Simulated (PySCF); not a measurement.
**NClO (nitrosyl chloride) at 5 levels**

Wanted: a comparison of 5 runs (PBE/STO-3G, PBE0/STO-3G, MP2/STO-3G, CISD/STO-3G, CCSD(T)/STO-3G) of NClO (nitrosyl chloride). 

The calculation is run with PySCF 2.14.0.

20 further runs of the same task are left out: 11 that didn't finish, 9 set aside as unsound or not needed.

**Experimental background.**

Nitrosyl chloride is a bent triatomic molecule in which nitrogen is the central atom, bonded to oxygen and to chlorine. The properties below refer to the gas and are compiled values from reference works.

The Cl–N–O angle is 113.3° in the r0 structure, which is an effective geometry for the ground vibrational level [6]. The rotational constants of that level are A0 = 2.849 cm⁻¹, B0 = 0.191 cm⁻¹ and C0 = 0.179 cm⁻¹ [6]. Since B0 and C0 differ by only 0.012 cm⁻¹ while A0 is some fifteen times larger, the molecule is a near-prolate asymmetric top. Its total dipole moment is 1.9 D [5], and its first ionisation energy is 10.87 ± 0.01 eV [4].

The enthalpy of formation of the gas from the elements is 51.71 kJ/mol at 298.15 K [1]; a second work lists the standard value as 51.7 kJ/mol [3]. For the ideal gas at 0 K it is 12.83 ± 0.2 kcal/mol [2], or about 54 kJ/mol. The difference of about 2 kJ/mol between the two temperatures is in line with the heat contents involved, as the elements together take up slightly more heat on warming than the compound does. Zero-point motion makes the 0 K enthalpy higher, by roughly 0.7 kcal/mol, than the static energy difference between the molecule and its elements.

Sources

[1] a printed reference work, on standard thermodynamic data of inorganic substances
[2] a printed reference work, on enthalpies of formation of small gas molecules
[3] a printed reference work, on standard thermodynamic properties of inorganic substances
[4] a printed reference work, on gas-phase ionization energies and ion thermochemistry of chlorine compounds
[5] a printed reference work, on dielectric and surface properties of inorganic substances
[6] a printed reference work, on rotational constants and geometry of small molecules

This is context; the session makes no direct comparison.

## 1. The structure to begin with

NClO: 3 atoms, total charge 0, spin state singlet. SMILES: `O=NCl`. The N2–Cl3 distance was set to 2.690 Å, away from the relaxed value. At this shape a bond of the SMILES string is far longer than usual.

Bond lengths: O1–N2 1.163 Å. A long bond or contact: N2–Cl3 2.690 Å.

## 2. The energy at PBE/STO-3G (run 1)

File run.py:

```python
from pyscf import gto, dft

mol = gto.M(
    atom=[
    ('O', (1.499018, -1.040431, 0.712898)),
    ('N', (0.509428, -1.265781, 0.144178)),
    ('Cl', (-1.001310, 0.877440, -0.456580)),
],
    basis='sto-3g',
    verbose=3,
    spin=0,
    max_memory=1860,
)

mf = dft.RKS(mol, xc='pbe')
mf.grids.level = 5
mf.conv_tol = 1e-10
mf.kernel()
if not mf.converged:
    mf = mf.newton().run(mf.mo_coeff, mf.mo_occ)

e_final = mf.e_tot
print('Final energy', e_final)
```

Command:

```bash
$ OMP_NUM_THREADS=1 python run.py
```

Output:

```text
converged SCF energy = -582.970776082327
Final energy -582.970776082327
```

It took 11 s on 1 thread of Intel Xeon Platinum 8259CL at 2.50GHz (Skylake/Cascade Lake), shared host; peak memory 0.19 GiB.

## 3. A single-point energy at PBE0/STO-3G (run 2)

File calc.py:

```python
from pyscf import gto, dft

mol = gto.Mole()
mol.atom = '''
O      1.499018    -1.040431     0.712898
N      0.509428    -1.265781     0.144178
Cl    -1.001310     0.877440    -0.456580
'''
mol.spin = 0
mol.basis = 'sto-3g'
mol.max_memory = 1860
mol.verbose = 3
mol.build()

mf = dft.RKS(mol)
mf.xc = 'pbe0'
mf.conv_tol = 1e-10
mf.grids.level = 5
mf.kernel()
if not mf.converged:
    mf = mf.newton().run(mf.mo_coeff, mf.mo_occ)

e_tot = mf.e_tot
print('Final energy', e_tot)
```

Command:

```bash
$ OMP_NUM_THREADS=1 python calc.py
```

Output:

```text
converged SCF energy = -583.015994953645
Final energy -583.0159949536447
```

Wall time 6.9 s (1 thread of Intel Xeon Platinum 8259CL at 2.50GHz (Skylake/Cascade Lake), shared host); peak memory 0.19 GiB.

Runs 3 to 4 aren't shown in full; the table further down has their settings and results.

## 4. A single-point energy at CCSD(T)/STO-3G (run 5)

File run.py:

```python
from pyscf import gto, scf, cc

mol = gto.M(
    atom=[
    ('O', (1.499018, -1.040431, 0.712898)),
    ('N', (0.509428, -1.265781, 0.144178)),
    ('Cl', (-1.001310, 0.877440, -0.456580)),
],
    basis='sto-3g',
    max_memory=1860,
    verbose=3,
    charge=0,
)

hf = scf.RHF(mol)
hf.conv_tol = 1e-10
hf.kernel()
if not hf.converged:
    hf = hf.newton().run(hf.mo_coeff, hf.mo_occ)

mycc = cc.CCSD(hf, frozen=7)
mycc.kernel()
e_t = mycc.ccsd_t()
e_tot = mycc.e_tot + e_t
print('E(%s) = %.9f' % ('CCSD(T)', e_tot))
```

Command:

```bash
$ OMP_NUM_THREADS=1 python run.py
```

Output:

```text
converged SCF energy = -581.973400309749
E(CCSD) = -582.2009849550184  E_corr = -0.2275846452692713
CCSD(T) correction = -0.0194725001679014
E(CCSD(T)) = -582.220457455
```

Wall time 0.9 s (1 thread of Intel Xeon Platinum 8259CL at 2.50GHz (Skylake/Cascade Lake), shared host); peak memory 0.1 GiB.

## 5. Overview of the runs

```
run           level  integration grid  frozen core orbitals  energy (Eh)  dipole moment (D) of the reference  HOMO energy (eV)  LUMO energy (eV)  wall time
  1      PBE/STO-3G                 5                     –  -582.970776                                4.00             -3.84             -3.64       11 s
  2     PBE0/STO-3G                 5                     –  -583.015995                                4.59             -5.16             -2.89      6.9 s
  3      MP2/STO-3G                 –                     7  -582.187617                                5.58             -7.23              0.33     0.82 s
  4     CISD/STO-3G                 –                     7  -582.175835                                5.58             -7.23              0.33     0.84 s
  5  CCSD(T)/STO-3G                 –                     7  -582.220457                                5.58             -7.23              0.33      0.9 s
```

## 6. Results

| quantity | value |
| --- | --- |
| run 5: total energy | -582.22046 Eh |
| run 5: dipole moment (Hartree–Fock density) | 5.58 D |
| run 5: HOMO energy (Hartree–Fock orbitals) | -7.23 eV |
| run 5: LUMO energy (Hartree–Fock orbitals) | 0.33 eV |
| run 5: HOMO–LUMO gap (Hartree–Fock orbitals) | 7.55 eV |
| run 5: correlation energy (7 core orbitals frozen) | -247.1 mEh |
| run 5: (T) correction | -19.47 mEh |
| run 5: T1 diagnostic | 0.036 |

What this shows: Totals of different functionals can't be ranked against each other. In run 5 the T1 diagnostic is large, so a single reference may not serve. In runs 1, 2, 3, 4, 5 the basis is minimal, so the values are rough. All runs together took 20 s, the longest 11 s.
